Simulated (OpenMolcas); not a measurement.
**FNO-MP2/aug-cc-pVDZ (RICD fitting, virtual fraction 0.6) run of GeO (SMILES [O]=[Ge])**

What is the energy change on altering one bond length of GeO at FNO-MP2/aug-cc-pVDZ (RICD fitting, virtual fraction 0.6)? 

Program for the calculation: OpenMolcas 26.06.

**Experimental background.**

Germanium monoxide is a closed-shell diatomic with ten valence electrons, isovalent with CO and SiO, and it has a short, strong and polar multiple bond.

The equilibrium Ge–O distance in the X ¹Σ⁺ ground state, compiled from spectroscopy, is 1.625 Å [2]. Two other reference works give 1.651 Å [3] and 1.650 Å [4] for the gaseous molecule. These are old values, too long by about 0.03 Å, and the shorter distance is the one to set beside a computed equilibrium geometry.

The harmonic wavenumber ωₑ of the ground state is 986.49 cm⁻¹, also a compiled spectroscopic value [2]. The observed stretching fundamental of ⁷⁴Ge¹⁶O in an inert gas matrix is 973 cm⁻¹ [5]. The two are different quantities: anharmonicity lowers the fundamental by roughly 9 cm⁻¹, and the matrix can shift it further. A harmonic calculation therefore belongs beside ωₑ.

For the strength of the bond, reference works give 669 kJ/mol [6] and, in an older compilation, a dissociation energy of 6.89 eV [7]; on a common scale they differ by about 4 kJ/mol. Both are somewhat higher than the later accepted value of roughly 660 kJ/mol. The polarity of the bond appears in a total dipole moment of 3.282 D for the gaseous molecule [1].

The compiled standard entropy of the gas, 219.91 J/(mol K) [8], is an old value, lower than later tables by about 4 J/(mol K).

Sources

[1] a printed reference work, on electric dipole moments of small molecules
[2] a printed reference work, on spectroscopic constants of ground-state diatomic molecules
[3] a printed reference work, on bond energies and lengths of gaseous monoxides
[4] a printed reference work, on bond properties of heteronuclear diatomic molecules
[5] a printed reference work, on vibrational frequencies of diatomic molecules and radicals
[6] a printed reference work, on melting points, boiling points and bond dissociation energies
[7] a printed reference work, on electron affinities and diatomic molecule dissociation energies
[8] a printed reference work, on germanium electrode potentials and thermodynamic data

This is context; the session makes no direct comparison.

## 1. The structure to begin with

GeO: 2 atoms, total charge 0, spin state singlet. SMILES: `[O]=[Ge]`. Geometry: a GFN2-xTB relaxation, a rough one for these elements and not checked as a minimum.

Bond lengths: O1–Ge2 1.576 Å.

## 2. A single-point energy at FNO-MP2/aug-cc-pVDZ (RICD fitting, virtual fraction 0.6)

File geom.xyz:

```xyz
2

O      0.000000     0.000000     0.000000
Ge     0.000000     0.000000     1.576490
```

File job.input:

```
&GATEWAY
  BasLib
  $CurrDir
  Coord
  geom.xyz
  Basis
  aug-cc-pVDZ
  Group
  NoSym
  RICD

&SEWARD

&SCF
  PrOrbitals
  0

&MBPT2
  FNOMP2
  0.6
  DoMP2
  Frozen
  10
```

The basis set aug-cc-pVDZ is read from a file made from the Basis Set Exchange's data (not shown).

Run with:

```sh
$ export MOLCAS_MEM=1860
$ pymolcas job.input > job.log
```

Standard output, cut to the lines that bear on the results:

```text
--- Start Module: gateway ---
[...]
--- Stop Module: gateway /rc=_RC_ALL_IS_WELL_ ---
[...]
      Basis functions           59
[...]
--- Start Module: scf ---
[...]
       Convergence after  11 Iterations
[...]
::    Total SCF energy                              -2150.1974517933
[...]
      Total spin, S                                     0.0000000000
[...]
      Total electronic charge=   40.000000
      Total            charge=   -0.000000
[...]
      Dipole Moment (debye):
      Origin of the operator (angstrom)=    0.0000    0.0000    1.2961
                   X=  2.7168E-14               Y= -4.5284E-14               Z=  3.8889E+00           Total=  3.8889E+00
      Quadrupole Moment (debye*angstrom):
[...]
--- Stop Module: scf /rc=_RC_ALL_IS_WELL_ ---
[...]
--- Start Module: mbpt2 ---
[...]
WARNING!
Default frozen orbitals as non valence orbitals is overwritten by user input.
Default values:  15
[...]
       Reference weight ( Cref**2 )         =        0.89065
::    Total MBPT2 energy                            -2150.5018110459
[...]
--- Stop Module: mbpt2 /rc=_RC_ALL_IS_WELL_ ---
[...]
```

Wall time 4.5 s (1 thread of Arm Neoverse N1, shared host); peak memory 0.15 GiB.

## 3. The distorted shape

File geom.xyz:

```xyz
2

O      0.000000     0.000000     0.157690
Ge     0.000000     0.000000     1.576490
```

File job.inp:

```
* GeO FNO-MP2

&GATEWAY
 BasLib=$CurrDir
 Coord=geom.xyz
 Basis=aug-cc-pVDZ
 Group=NoSym
 RICD

&SEWARD

&SCF
 PrOrbitals=0

&MBPT2
 FNOMP2=0.6
 DoMP2
 Frozen=10
```

The basis set aug-cc-pVDZ is read from a file made from the Basis Set Exchange's data (not shown).

Run with:

```sh
$ export MOLCAS_MEM=1860
$ pymolcas job.inp > job.log
```

Standard output, cut to the lines that bear on the results:

```text
--- Start Module: gateway ---
[...]
--- Stop Module: gateway /rc=_RC_ALL_IS_WELL_ ---
[...]
      Basis functions           59
[...]
--- Start Module: scf ---
[...]
       Convergence after  10 Iterations
[...]
::    Total SCF energy                              -2150.1440964128
[...]
      Total spin, S                                     0.0000000000
[...]
      Total electronic charge=   40.000000
      Total            charge=   -0.000000
[...]
      Dipole Moment (debye):
      Origin of the operator (angstrom)=    0.0000    0.0000    1.3241
                   X=  1.0524E-14               Y= -1.4970E-14               Z=  2.9136E+00           Total=  2.9136E+00
      Quadrupole Moment (debye*angstrom):
[...]
--- Stop Module: scf /rc=_RC_ALL_IS_WELL_ ---
[...]
--- Start Module: mbpt2 ---
[...]
WARNING!
Default frozen orbitals as non valence orbitals is overwritten by user input.
Default values:  15
[...]
       Reference weight ( Cref**2 )         =        0.90388
::    Total MBPT2 energy                            -2150.4326099087
[...]
--- Stop Module: mbpt2 /rc=_RC_ALL_IS_WELL_ ---
[...]
```

Run time: 4.2 s. Hardware: 1 thread of Arm Neoverse N1, shared host; peak memory 0.15 GiB.

## 4. Results

At FNO-MP2/aug-cc-pVDZ (RICD fitting, virtual fraction 0.6), 10 core orbitals frozen:

| quantity | value |
| --- | --- |
| first shape: total energy | -2150.50181 Eh |
| first shape: dipole moment (mean-field density) | 3.89 D |
| first shape: HOMO energy (Hartree–Fock orbitals) | -11.61 eV |
| first shape: LUMO energy (Hartree–Fock orbitals) | 0.49 eV |
| first shape: HOMO–LUMO gap (Hartree–Fock orbitals) | 12.10 eV |
| first shape: correlation energy (10 core orbitals frozen) | -304.4 mEh |
| distorted shape: total energy | -2150.43261 Eh |
| distorted shape: dipole moment (mean-field density) | 2.91 D |
| distorted shape: HOMO energy (Hartree–Fock orbitals) | -11.43 eV |
| distorted shape: LUMO energy (Hartree–Fock orbitals) | 0.78 eV |
| distorted shape: HOMO–LUMO gap (Hartree–Fock orbitals) | 12.21 eV |
| distorted shape: correlation energy (10 core orbitals frozen) | -288.5 mEh |
| energy change with the O1–Ge2 bond shortened from 1.576 to 1.419 Å | 1.883 eV |

**Reading.** With the O1–Ge2 bond shortened from 1.576 to 1.419 Å the energy rises by 1.88 eV (43 kcal/mol). The first shape isn't relaxed at this level, so the change isn't measured from a minimum.
